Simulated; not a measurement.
# doublet [P2]+: levels of theory compared

Aim: a comparison of 6 runs (UHF/STO-3G, UHF/def2-TZVPPD, UCAM-B3LYP/def2-TZVPPD, UHSE06/def2-TZVPPD, USVWN5/def2-TZVPPD, RPA@PBE0/def2-TZVPPD) of doublet [P2]+. 

Program for the calculation: unnamed code.

16 further runs of the same task are left out: 16 set aside as unsound or not needed.

**Experimental background.**

Diphosphorus, P₂: measured properties of the free molecule

All the values here are for P₂ in the gas and are taken from reference works.

Spectroscopy gives the geometry and the vibration of the molecule in its electronic ground state, X ¹Σg⁺. Ultraviolet spectroscopy puts the equilibrium P–P distance at 1.8931 Å [8]. Other compiled equilibrium distances are 1.8939 Å [5] and 1.89 Å [7], so the two more closely quoted lengths differ by 0.0008 Å. The harmonic vibrational constant ωₑ is given as 780.89 cm⁻¹ [5] and 780.8 cm⁻¹ [7]. Both are harmonic constants, to be compared with a calculated harmonic frequency; the observed fundamental lies a few cm⁻¹ lower because the bond is anharmonic.

Ionisation of the neutral molecule requires 10.53 eV [9] or 10.56 eV [7], a difference of 0.03 eV.

For dissociation into two phosphorus atoms, the energy D₀ of the ground state is 5.031 eV [5]. A second compilation gives a dissociation energy of 5.03 eV [6], and a third gives a P–P bond energy of 117 kcal/mol [4], or about 5.1 eV. D₀ is counted from the lowest vibrational level, so the well depth from a static calculation has to be reduced by the zero-point energy, about 0.05 eV, before the two are compared.

Thermochemical data give the enthalpy of formation of the gas from white phosphorus. The compiled values are 144.0 ± 2 kJ/mol at 298.15 K [3] and 143.65 ± 2.1 kJ/mol [1], which agree well within their uncertainties. An older value, 33.82 kcal/mol at 298.15 K [2], is lower by roughly 2 kJ/mol. White phosphorus is not the most stable form of the element, and a calculation that takes black phosphorus as its reference should give a larger enthalpy of formation.

Sources

[1] a printed reference work, on standard thermodynamic properties of minerals and elements
[2] a printed reference work, on heats and free energies of formation of compounds
[3] a printed reference work, on standard thermochemical values of elements and compounds
[4] a printed reference work, on lone pairs, electronegativity and diatomic bond energies
[5] a printed reference work, on spectroscopic constants of diatomic molecules
[6] a printed reference work, on electron affinities and diatomic molecule dissociation energies
[7] a printed reference work, on atomic polarizabilities and spectroscopic constants of diatomic molecules
[8] a printed reference work, on gas-phase molecular structures of inorganic molecules
[9] a printed reference work, on ionic radii, ionisation potentials and electron affinities

The runs below aren't set against these values.

## 1. The structure to begin with

The species is [P2]+ (2 atoms), meant as a doublet with charge +1. As SMILES of the parent species, `P#P`. The bond length is the one measured for the parent species. That shape belongs to the parent species and isn't relaxed for this state.

Bond lengths: P1–P2 1.893 Å.

## 2. The energy at UHF/STO-3G (run 1)

Input file in.yaml:

```yaml
crystal:
  periodic: [false, false, false]
  atoms:
    - {symbol: P, position_ang: [0.000000, 0.000000, 0.000000]}
    - {symbol: P, position_ang: [0.000000, 0.000000, 1.893400]}
basis:
  gaussian: {orbitals: STO-3G}
total_charge: 1
magnetization: {spin_polarized: true, initial_magnetization: 1}
hamiltonian: {xc: hf}
accuracy: high
output: {orbitals: {seedname: orbitals}}
```

On the command line:

```sh
$ dft run in.yaml --threads 1 --pin off --max-ram 3480MiB --events-out events.jsonl --progress --plain --runs-dir runs
```

Log:

```text
Warning: RAYON_NUM_THREADS=1 ignored (pool sized by the plan → 1); use --threads N
Functional definition: HF
  name "HF"
  exchange = exact_x
  correlation = 0
299 factors; integrals over basis functions are off by at most 6.7e-9 eV
mean field evaluation 1: about -18328.1039 eV, gradient 1.3e0 eV
mean field evaluation 2: about -18328.1092 eV, gradient 1.3e0 eV
mean field evaluation 4: about -18328.1157 eV, gradient 2.3e-1 eV
mean field evaluation 8: about -18328.2895 eV, gradient 9.5e-1 eV
mean field evaluation 16: about -18328.4750 eV, gradient 5.3e-3 eV
mean field evaluation 32: about -18328.1092 eV, gradient 1.3e0 eV
mean field evaluation 64: about -18322.2341 eV, gradient 5.1e0 eV
mean field evaluation 96: about -18327.2847 eV, gradient 4.2e0 eV
mean field evaluation 128: about -18320.7664 eV, gradient 9.7e0 eV
mean field -18328.79878349 eV, -673.5709315873 hartree, gradient 2.2e-8 eV, S^2 2.034177; 8 other end points of the search recorded, 0 dependent functions left out
reference -18328.79878349 eV, -673.5709315873 hartree; 15, 14 occupied and 3, 4 virtual orbitals, 299 factors
Total energy: -18328.79878349 eV, -673.5709315873 hartree
```

Run time: 0.36 s. Hardware: 1 thread of Intel Xeon Platinum 8488C (Sapphire Rapids), shared host.

## 3. A single-point energy at UHF/def2-TZVPPD (run 2)

Input file input.yaml:

```yaml
crystal:
  periodic: [false, false, false]
  atoms:
    - {symbol: P, position_ang: [0.000000, 0.000000, 0.000000]}
    - {symbol: P, position_ang: [0.000000, 0.000000, 1.893400]}
basis:
  gaussian:
    orbitals: def2-TZVPPD.json
output: {orbitals: {seedname: orbitals}}
magnetization:
  spin_polarized: true
  initial_magnetization: 1
total_charge: 1
accuracy: high
hamiltonian:
  xc: hf
```

The basis set def2-TZVPPD is read from a file made from the Basis Set Exchange's data (not shown).

On the command line:

```sh
$ dft run input.yaml --threads 1 --pin off --max-ram 3480MiB --events-out events.jsonl --progress --plain --runs-dir runs
```

Log (excerpt; [...] marks lines left out):

```text
Warning: RAYON_NUM_THREADS=1 ignored (pool sized by the plan → 1); use --threads N
[... 2 set-up lines as earlier in the session ...]
[...]
1257 factors; integrals over basis functions are off by at most 3.3e-9 eV
[...]
mean field -18534.88390401 eV, -681.1444200768 hartree, gradient 2.8e-8 eV, S^2 0.964984; 8 other end points of the search recorded, 0 dependent functions left out
reference -18534.88390401 eV, -681.1444200768 hartree; 15, 14 occupied and 81, 82 virtual orbitals, 1257 factors
Total energy: -18534.88390401 eV, -681.1444200768 hartree
```

Run time: 11 s. Hardware: 1 thread of Intel Xeon Platinum 8488C (Sapphire Rapids), shared host; peak memory 0.22 GiB.

Runs 3 to 5 aren't shown in full; the table further down has their settings and results.

## 4. A single-point energy at RPA@PBE0/def2-TZVPPD (run 6)

Input file job.yaml:

```yaml
crystal:
  periodic: [false, false, false]
  atoms:
    - {symbol: P, position_ang: [0.000000, 0.000000, 0.000000]}
    - {symbol: P, position_ang: [0.000000, 0.000000, 1.893400]}
basis:
  gaussian:
    orbitals: def2-TZVPPD.json
total_charge: 1
magnetization:
  spin_polarized: true
  initial_magnetization: 1
hamiltonian:
  xc: pbe0
correlation:
  method: rpa
  frozen_orbitals: {P: 5}
accuracy: high
```

The basis set def2-TZVPPD is read from a file made from the Basis Set Exchange's data (not shown).

On the command line:

```sh
$ dft run job.yaml --threads 1 --pin off --max-ram 3480MiB --events-out events.jsonl --progress --plain --runs-dir runs
```

Log (excerpt; [...] marks lines left out):

```text
Warning: RAYON_NUM_THREADS=1 ignored (pool sized by the plan → 1); use --threads N
Functional definition: PBE0
  name "PBE0"
[...]
1257 factors; integrals over basis functions are off by at most 3.3e-9 eV
[...]
mean field -18559.93166754 eV, -682.0649084085 hartree, gradient 1.1e-8 eV, S^2 0.754196; 9 other end points of the search recorded, 0 dependent functions left out
10 core orbitals not correlated: weight in the atoms' cores, before any rotation towards them, 1.000 or more for the frozen orbitals, at most 0.000 for the correlated occupied ones
reference -18534.49384056 eV, -681.1300855096 hartree; 5, 4 occupied and 81, 82 virtual orbitals, 1257 factors
Total energy: -18544.48916993 eV, -681.4974070888 hartree
```

Run time: 17 s. Hardware: 1 thread of Intel Xeon Platinum 8488C (Sapphire Rapids), shared host; peak memory 0.29 GiB.

## 5. All runs side by side

| run | level | frozen core orbitals | energy (Eh) | HOMO energy (eV) | LUMO energy (eV) | ⟨S²⟩ | wall time |
| --- | --- | --- | --- | --- | --- | --- | --- |
| 1 | UHF/STO-3G | – | -673.570932 | -16.02 | -5.82 | 2.034 | 0.36 s |
| 2 | UHF/def2-TZVPPD | – | -681.144420 | -17.58 | -8.43 | 0.965 | 11 s |
| 3 | UCAM-B3LYP/def2-TZVPPD | – | -682.338101 | -16.42 | -11.55 | 0.753 | 14 s |
| 4 | UHSE06/def2-TZVPPD | – | -682.051562 | -14.82 | -13.17 | 0.754 | 22 s |
| 5 | USVWN5/def2-TZVPPD | – | -679.813709 | -14.28 | -14.28 | 0.752 | 6.6 s |
| 6 | RPA@PBE0/def2-TZVPPD | 10 | -681.497407 | – | – | 0.754 | 17 s |

## 6. What came out

| quantity | value |
| --- | --- |
| run 6: total energy | -681.49741 Eh |
| run 6: RPA correlation energy (valence) | -367.3 mEh |
| run 6: ⟨S²⟩ of the reference determinant | 0.754 |

What this shows: Totals of different functionals can't be ranked against each other. In run 1 the basis is minimal, so the values are rough. Spin contamination of the reference: run 1 ⟨S²⟩ = 2.03, run 2 ⟨S²⟩ = 0.96. Where it is this large, the reference is a mixture of spin states, and values that rest on it are in doubt. All runs together took 72 s, the longest 22 s.
